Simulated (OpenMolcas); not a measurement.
# K2 (SMILES [K][K]): a chain of runs

We compute the energy (singlet K2, HF/ANO-S-MB), then a single-point energy (singlet K2, CASSCF(2,2)/ANO-S-VDZP), then the energy (singlet K2, CASPT2(2,2)/ANO-S-VDZP), then the energy (doublet [K2]+, CASPT2(1,2)/ANO-S-VDZP) of K2. 

Program for the calculation: OpenMolcas 26.06.

**Experimental background.**

Measured properties of the free K$_2$ molecule

Q: How strongly is the gas-phase dimer bound?
A: Compiled values of the bond dissociation energy are $53$ kJ/mol [1], $53.6 \pm 4.2$ kJ/mol [3] and $57$ kJ/mol [2]. The last is high against the usual value of about $53$ kJ/mol, though it lies within the uncertainty quoted in [3].

Q: How much energy does it take to ionize the molecule?
A: Reference works give the first ionization energy as $4.06$ eV [4], $4.064$ eV for the ground state [5], and $392$ kJ/mol [1]. The three agree within rounding, but compilations may draw on the same measurement, so this need not be independent confirmation.

Q: How long is the bond?
A: The compiled equilibrium distances are $3.92$ Å [5] and $3.91$ Å, the latter from band spectra [7]. 

Q: What is the stretching frequency?
A: The compiled harmonic constant is $92.09$ cm$^{-1}$ [5]. It can be compared directly with a computed harmonic frequency, whereas the observed fundamental lies lower by roughly $0.6$ cm$^{-1}$ because of anharmonicity.

Q: How polarizable is the molecule?
A: A compiled value for the average dipole polarizability of the ground state is $61 \times 10^{-24}$ cm$^3$ [6]. This is an old beam result and probably too low: later measurements give roughly $70$ to $80 \times 10^{-24}$ cm$^3$.

Sources

[1] a printed reference work, on bond dissociation and ionization energies of small molecules
[2] a printed reference work, on melting points, boiling points and bond dissociation energies
[3] a printed reference work, on dissociation energies of small intermetallic molecules
[4] a printed reference work, on ionic radii, ionisation potentials and electron affinities
[5] a printed reference work, on atomic polarizabilities and spectroscopic constants of diatomic molecules
[6] a printed reference work, on average electric dipole polarizabilities of molecules
[7] a printed reference work, on interatomic potentials and constants of diatomic molecules

The runs below aren't set against these values.

### 1 The structure to begin with

K2 has 2 atoms, charge 0, and is taken as a singlet. SMILES: `[K][K]`. The shape comes from GFN2-xTB, which is rough for such elements, and wasn't checked as a minimum.

Bond lengths: K1–K2 3.390 Å.

### 2 A single-point energy at HF/ANO-S-MB (run 1)

File step1.inp:

```
>>> EXPORT MOLCAS_PRINT=2

&GATEWAY
  COORD
  2
  bohr
  K      0.00000000     0.00000000     0.00000000
  K      0.00000000     0.00000000     6.40711643
  BASIS=ANO-S-MB
  GROUP=NoSym

&SEWARD

&SCF
  PRORBITALS=0
```

Launch:

```bash
$ export MOLCAS_MEM=1860
$ pymolcas step1.inp > step1.log
```

The log of the run:

```text
--- Start Module: gateway ---
[...]
--- Stop Module: gateway /rc=_RC_ALL_IS_WELL_ ---
--- Start Module: seward ---
[...]
      Basis functions           26
--- Stop Module: seward /rc=_RC_ALL_IS_WELL_ ---
--- Start Module: scf ---
[...]
       Convergence after   7 Iterations
[...]
::    Total SCF energy                              -1198.3090109984
[...]
      Total spin, S                                     0.0000000000
[...]
      Total electronic charge=   38.000000
      Total            charge=   -0.000000
[...]
      Dipole Moment (debye):
      Origin of the operator (angstrom)=    0.0000    0.0000    1.6953
                   X=  1.2118E-14               Y= -1.4496E-14               Z=  2.2065E-13           Total=  2.2146E-13
      Quadrupole Moment (debye*angstrom):
[...]
--- Stop Module: scf /rc=_RC_ALL_IS_WELL_ ---
[...]
```

Run time: 1.7 s. Hardware: 1 thread of Arm Neoverse V1, shared host; peak memory 0.37 GiB.

### 3 A single-point energy at CASSCF(2,2)/ANO-S-VDZP (run 2)

File step2.input:

```
* K2 CASSCF

&GATEWAY
  Coord
  2
  bohr
  K      0.00000000     0.00000000     0.00000000
  K      0.00000000     0.00000000     6.40711643
  Basis=ANO-S-MB
  Group=NoSym

&SEWARD

&RASSCF
  FileOrb=$CurrDir/step1.ScfOrb
  Spin=1
  Nactel=2 0 0
  Inactive=18
  Ras2=2
  OrbListing=Nothing
>>> COPY $Project.RunFile RUNFIL1
>>> COPY $Project.RasOrb INPORB

&GATEWAY
  Coord
  2
  bohr
  K      0.00000000     0.00000000     0.00000000
  K      0.00000000     0.00000000     6.40711643
  Basis=ANO-S-VDZP
  Group=NoSym

&SEWARD
>>> COPY $Project.RunFile RUNFIL2

&EXPBAS

&RASSCF
  FileOrb=$Project.ExpOrb
  Spin=1
  Nactel=2 0 0
  Inactive=18
  Ras2=2
  OrbListing=Nothing
```

Launch:

```bash
$ export MOLCAS_MEM=1860
$ pymolcas step2.input > step2.log
```

The log of the run:

```text
--- Start Module: gateway ---
[...]
--- Stop Module: gateway /rc=_RC_ALL_IS_WELL_ ---
[...]
      Basis functions           26
[...]
      Number of active orbitals                  2
[...]
      Spin quantum number                      0.0
[...]
      Active orbitals                            2
[...]
      Number of CSFs                             3
[...]
      Number of root(s) required                 1
[...]
      Convergence after 12 iterations
[...]
      printout of CI-coefficients larger than  0.05 for root  1
      energy=   -1198.317144
      conf/sym  11     Coeff  Weight
             1  20   0.96709 0.93525
             3  02  -0.25445 0.06475
      Natural orbitals and occupation numbers for root  1
      sym 1:   1.870508   0.129492
      ************************************************************************************************************************
      *                                                    Final results                                                     *
[...]
::    RASSCF root number  1 Total energy:  -1198.31714432
[...]
      Basis functions           44
[...]
--- Start Module: expbas ---
[...]
--- Stop Module: expbas /rc=_RC_ALL_IS_WELL_ ---
--- Start Module: rasscf ---
[...]
      Convergence after 15 iterations
[...]
      Natural orbitals and occupation numbers for root  1
      sym 1:   1.866837   0.133163
      ************************************************************************************************************************
      *                                                    Final results                                                     *
[...]
::    RASSCF root number  1 Total energy:  -1198.31811314
[...]
      Total electronic charge=   38.000000
      Total            charge=   -0.000000
[...]
      Dipole Moment (debye):
      Origin of the operator (angstrom)=    0.0000    0.0000    1.6953
                   X=  1.1337E-14               Y= -1.1252E-14               Z=  7.7761E-07           Total=  7.7761E-07
      Quadrupole Moment (debye*angstrom):
[...]
--- Stop Module: rasscf /rc=_RC_ALL_IS_WELL_ ---
[...]
```

Wall time 4.5 s (1 thread of Arm Neoverse V1, shared host); peak memory 0.38 GiB.

Run 3 isn't shown in full; the table further down has it.

### 4 The doublet cation: the energy at CASPT2(1,2)/ANO-S-VDZP (ipea shift 0.25 Eh, pt2 variant SS) (run 4)

File step4.inp:

```
* K2 CASPT2
>>> EXPORT MOLCAS_PRINT=2

&GATEWAY
  COORD
  2
  angstrom
  K        0.000000       0.000000       0.000000
  K        0.000000       0.000000       3.390500
  BASIS=ANO-S-VDZP
  GROUP=NoSym

&SEWARD

&RASSCF
  FILEORB=$CurrDir/step2.RasOrb
  SPIN=2
  NACTEL=1 0 0
  INACTIVE=18
  RAS2=2
  ORBLISTING=Nothing

&CASPT2
  IMAGINARY=0.2
```

Launch:

```bash
$ export MOLCAS_MEM=1860
$ pymolcas step4.inp > step4.log
```

The log of the run:

```text
--- Start Module: gateway ---
[...]
--- Stop Module: gateway /rc=_RC_ALL_IS_WELL_ ---
[...]
      Basis functions           44
[...]
--- Start Module: rasscf ---
[...]
      Number of active orbitals                  2
[...]
      Spin quantum number                      0.5
[...]
      Active orbitals                            2
[...]
      Number of CSFs                             2
[...]
      Number of root(s) required                 1
[...]
 ###    WARNING: Problems in orbital optimization.                           ###
 ###############################################################################
  Warning: In symmetry  1, orbital p=  20 has diagonal density matrix element D(p,p) close to zero. D(p,p)=  1.802650E-15
[...]
 ###    WARNING: Problems in orbital optimization.                           ###
 ###############################################################################
  Warning: In symmetry  1, orbital p=  20 has diagonal density matrix element D(p,p) close to zero. D(p,p)=  1.597530E-15
[...]
 ###    WARNING: Problems in orbital optimization.                           ###
 ###############################################################################
  Warning: In symmetry  1, orbital p=  20 has diagonal density matrix element D(p,p) close to zero. D(p,p)=  9.496952E-16
[...]
      Convergence after 15 iterations
[...]
      printout of CI-coefficients larger than  0.05 for root  1
      energy=   -1198.183035
      conf/sym  11     Coeff  Weight
             1  u0   1.00000 1.00000
      Natural orbitals and occupation numbers for root  1
      sym 1:   1.000000   0.000000
      ************************************************************************************************************************
      *                                                    Final results                                                     *
[...]
::    RASSCF root number  1 Total energy:  -1198.18303456
[...]
      Total electronic charge=   37.000000
      Total            charge=    1.000000
[...]
      Dipole Moment (debye):
      Origin of the operator (angstrom)=    0.0000    0.0000    1.6952
                   X= -1.1785E-15               Y= -2.1812E-14               Z=  2.3896E-11           Total=  2.3896E-11
      Center of Charge (angstrom)
[...]
--- Stop Module: rasscf /rc=_RC_ALL_IS_WELL_ ---
[...]
--- Start Module: caspt2 ---
[...]
      E2 (Variational):          -0.0048246876
      Total energy:           -1198.1878592436
[...]
      Reference weight:           0.99752
[...]
::    CASPT2 Root  1     Total energy:  -1198.18785924
[...]
--- Stop Module: caspt2 /rc=_RC_ALL_IS_WELL_ ---
[...]
```

It took 2.7 s on 1 thread of Arm Neoverse V1, shared host; peak memory 0.38 GiB.

### 5 All runs side by side

| run | level | active rule | inactive | partner | energy (Eh) | dipole moment (D) of the reference | wall time |
| --- | --- | --- | --- | --- | --- | --- | --- |
| 1 | HF/ANO-S-MB | – | – | base | -1198.309011 | 0.00 | 1.7 s |
| 2 | CASSCF(2,2)/ANO-S-VDZP | frontier window | 18 | base | -1198.318113 | 0.00 | 4.5 s |
| 3 | CASPT2(2,2)/ANO-S-VDZP (ipea shift 0.25 Eh, pt2 variant SS) | frontier window | 18 | base | -1198.331411 | 0.00 | 2.3 s |
| 4 | CASPT2(1,2)/ANO-S-VDZP (ipea shift 0.25 Eh, pt2 variant SS) | frontier window | 18 | cation | – | – | 2.7 s |

### 6 Summary of results

```
                                                     quantity           value
                  run 3, CASPT2(2,2)/ANO-S-VDZP: total energy  -1198.33141 Eh
run 3, CASPT2(2,2)/ANO-S-VDZP: dipole moment (CASSCF density)          0.00 D
```

In words: In run 1 the basis is minimal, so the values are rough. All runs together took 11 s, the longest 4.5 s. 1 of the 4 runs ended normally but are set aside, since settings or state are in doubt.
